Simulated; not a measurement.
# Ca (Calcium): elastic constants

Method: DFT PBE, scalar-relativistic, plane waves, PAW.

### Step 1. The starting structure

The structure is cubic, space group Fm-3m (No. 225). The conventional cell has a = 5.525 Å, b = 5.525 Å, c = 5.525 Å, α = 90.00°, β = 90.00°, γ = 90.00°. Ca (site symmetry m-3m) is surrounded by 12 Ca at 3.91 Å.

As a file:

```
Ca
1.0
     0.00000    2.76240    2.76240
     2.76240    0.00000    2.76240
     2.76240    2.76240    0.00000
Ca
1
Cartesian
  0.0000 0.0000 0.0000
```

It is the result of an earlier relaxation at this level (volume 42.16 Å³/atom; gap on the mesh: none (metal)).

### Step 2. Relaxing to 0.001 eV/Å, with the smearing for a metal

The response runs start from a cell at rest, found with their own mesh and filling of the bands.

Input file input.yaml:

```yaml
crystal:
  lattice:
    - [0.0, 2.7623962663, 2.7623962663]
    - [2.7623962663, 0.0, 2.7623962663]
    - [2.7623962663, 2.7623962663, 0.0]
  atoms:
    - { symbol: Ca, position: [0.0, 0.0, 0.0] }
basis:
  ecutwfc: 420
kpoints:
  mp_grid: { grid: [16, 16, 16] }
hamiltonian:
  xc: pbe
scf:
  occupations: { method: fermi_dirac, width: 0.15 }
output:
  forces: true
  stress: true
  eigenvalues: true
relax:
  adjacent_minimum: "off"
  f_tol: 0.001
  max_steps: 60
  cell: { stress_tol: 0.01 }
```

Launch:

```
$ dft run input.yaml --threads 1 --pin off --max-ram 2560MiB --backend cpu --events-out ev --progress --plain --runs-dir out
```

**Question.** How long does this run take on 1 thread of an Arm CPU, shared host, and how much memory does it need?

About 21 s, with a peak of 0.34 GiB.
